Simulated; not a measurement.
# C2H6S: rigid torsion scan

Wanted for C2H6S: a rigid torsion scan. SMILES: CSC.

Program: an electronic-structure code, driven from Python. Level of theory: PBE/def2-SVP. These are calculated values, not measurements.

**Experimental background.**

Ionisation of the gas-phase molecule gives a first ionisation potential of 8.685 ± 0.005 eV in one reference work [1] and 8.70 eV in another [2]. For electron attachment, a compiled electron affinity of −3.30 eV [2] places the anion above the neutral molecule.

Dipole measurements are represented by two compiled moments, 1.554 D [3] and 1.50 D [4]. The lower one is an older value, and later measurements support the higher.

Structural work gives a C–S–C angle of 99.0° [6], as quoted in a reference work on molecular geometry.

Proton NMR places the methyl resonance at 2.1 ppm [7], also a compiled value. Tabled shifts of this kind are normally measured in solution, so it should be compared with a calculation for the isolated molecule only with care.

Thermochemistry gives a standard enthalpy of formation of −37.24 kJ/mol for the gas [5]. To compare it with a static calculation by way of the atomisation energy, the molecule's zero-point energy has to be included; this lowers the atomisation energy by roughly 2 eV.

Gas-phase protonation at sulfur gives a proton affinity of 839.7 kJ/mol, compiled from work of 1980 [8]. This rests on an old scale, and the modern evaluated value is about 9 kJ/mol lower. Zero-point motion of the added proton also puts the proton affinity below the static protonation energy, by roughly 25 kJ/mol.

All these values are taken from reference works.

Sources

[1] a printed reference work, on ionization potentials of molecular species
[2] a printed reference work, on absolute electronegativity and hardness of atoms and ligands
[3] a printed reference work, on physical properties of adsorbate gases and vapors
[4] a printed reference work, on electric dipole moments of carbon-containing molecules
[5] a printed reference work, on thermodynamic data of sulfur compounds
[6] a printed reference work, on molecular geometry and bond angles from electron pair domains
[7] a printed reference work, on proton NMR shifts, units and azeotrope tables
[8] a printed reference work, on basicity and complexation of saturated heterocycles

The runs below aren't set against these values.

### Step 1. The structure

Bond lengths: C1–S2 1.808 Å, S2–C3 1.808 Å, C1–H4 1.093 Å, C1–H5 1.093 Å, C1–H6 1.093 Å, C3–H7 1.093 Å, C3–H8 1.093 Å, C3–H9 1.093 Å. Angles: C1–S2–C3 98.6°, S2–C1–H4 110.4°, S2–C1–H5 109.2°, S2–C1–H6 110.4°, H4–C1–H5 108.5°, H4–C1–H6 109.7°, H5–C1–H6 108.5°, S2–C3–H7 110.4°, S2–C3–H8 109.2°, S2–C3–H9 110.4°, H7–C3–H8 108.5°, H7–C3–H9 109.7°, H8–C3–H9 108.5°.

The script holds or builds the structure itself.

### Step 2. The script

Input file run_torsion.py:

```python
from dataclasses import dataclass

import dft as az
from ase import Atoms


@dataclass
class RunConfig:
    basis: str = 'def2-SVP'
    xc: str = 'pbe'
    force_tol: float = 0.02


cfg = RunConfig()

atoms = Atoms(['C', 'S', 'C', 'H', 'H', 'H', 'H', 'H', 'H'], positions=[
    [1.2859, 0.4241, 0.2143],
    [0.029, 0.5337, -1.0813],
    [-1.2847, -0.4007, -0.2618],
    [1.5448, -0.6204, 0.4064],
    [2.1866, 0.951, -0.1119],
    [0.9253, 0.8898, 1.1351],
    [-0.9543, -1.4222, -0.0565],
    [-2.1589, -0.4433, -0.9168],
    [-1.5738, 0.088, 0.6723],
])

first = (
    az.Crystal.molecule_from_ase(atoms).calculation()
    .basis(gaussian=cfg.basis)
    .functional(cfg.xc)
    .relax(force_tolerance=cfg.force_tol, max_steps=80)
)
atoms.positions = first.run(threads=1).report['positions_ang']

start = atoms.get_dihedral(0, 1, 2, 6)
energies = {}
for turn in range(0, 121, 15):
    turned = atoms.copy()
    turned.set_dihedral(0, 1, 2, 6, start + turn, indices=[2, 6, 7, 8])
    model = (
        az.Crystal.molecule_from_ase(turned).calculation()
        .basis(gaussian=cfg.basis)
        .functional(cfg.xc)
    )
    energies[round((start + turn) % 360)] = model.run(threads=1).report['free_energy_ev']
floor = min(energies.values())
print('dihedral C0-S1-C2-H6 (deg)   E - E(min) (eV)')
for angle, e in sorted(energies.items()):
    print(f'{angle:8d} {(e - floor):14.3f}  ' + '#' * int(30 * (e - floor) / max(max(energies.values()) - floor, 1e-9)))
```

### Step 3. Running it

The run is started by

```bash
$ python run_torsion.py
```

Output:

```text
dihedral C0-S1-C2-H6 (deg)   E - E(min) (eV)
      14          0.097  ############################
      29          0.072  ####################
      44          0.043  ############
      59          0.028  ########
     299          0.000
     314          0.013  ###
     329          0.046  #############
     344          0.082  #######################
     359          0.103  ##############################
```

Wall time 23 s (1 thread of Arm Neoverse V1, shared host); peak memory 0.21 GiB.

Lines on the test bed's own set-up are left out of the output.

### Step 4. Path of the relaxation of run 0

Relaxation path:

```
step  E - E(step 1) (eV)  largest force component (eV/Å)
   1              0.0000                          0.5398
   2             -0.0334                          0.1403
   3             -0.0364                          0.0569
   4             -0.0370                          0.0123
```

Step 1 is the start.

Before: Bond lengths: C1–S2 1.808 Å, S2–C3 1.808 Å, C1–H4 1.093 Å, C1–H5 1.093 Å, C1–H6 1.093 Å, C3–H7 1.093 Å, C3–H8 1.093 Å, C3–H9 1.093 Å. Angles: C1–S2–C3 98.6°, S2–C1–H4 110.4°, S2–C1–H5 109.2°, S2–C1–H6 110.4°, H4–C1–H5 108.5°, H4–C1–H6 109.7°, H5–C1–H6 108.5°, S2–C3–H7 110.4°, S2–C3–H8 109.2°, S2–C3–H9 110.4°, H7–C3–H8 108.5°, H7–C3–H9 109.7°, H8–C3–H9 108.5°.

After: Bond lengths: C1–S2 1.818 Å, S2–C3 1.818 Å, C1–H4 1.110 Å, C1–H5 1.107 Å, C1–H6 1.110 Å, C3–H7 1.110 Å, C3–H8 1.107 Å, C3–H9 1.110 Å. Angles: C1–S2–C3 99.6°, S2–C1–H4 111.8°, S2–C1–H5 106.8°, S2–C1–H6 111.8°, H4–C1–H5 108.5°, H4–C1–H6 109.4°, H5–C1–H6 108.5°, S2–C3–H7 111.8°, S2–C3–H8 106.8°, S2–C3–H9 111.8°, H7–C3–H8 108.5°, H7–C3–H9 109.4°, H8–C3–H9 108.5°.

Run 0 is this relaxation; the runs after it count from 1.

### Step 5. What each run gave

The 9 runs, in the order started:

```csv
run,turn (°),energy from run 1 (eV),SCF cycles,CPU time (s)
1,0,0.0000,15,1.5
2,15,0.0129,15,1.3
3,30,0.0455,16,1.4
4,45,0.0818,16,1.4
5,60,0.1025,16,1.4
6,75,0.0972,16,1.4
7,90,0.0716,16,1.4
8,105,0.0427,15,1.3
9,120,0.0277,15,1.3
```

### Step 6. What came out

| quantity | value |
| --- | --- |
| runs compared | 9 |
| range of energy | 0.103 eV |
| lowest point, turn (°) | 0 |

In words: The lowest point is at 299° and the highest at 359°, 0.103 eV (9.9 kJ/mol) above it, with the rest of the molecule held. Run 0: The relaxation took 3 moves; the largest shift is 0.057 Å. The scan is rigid and the energies are electronic, in a modest basis. With rigid groups the curve can differ much from the relaxed path, the start wasn't checked as a minimum of this torsion, and equivalent turns needn't return to the same energy.
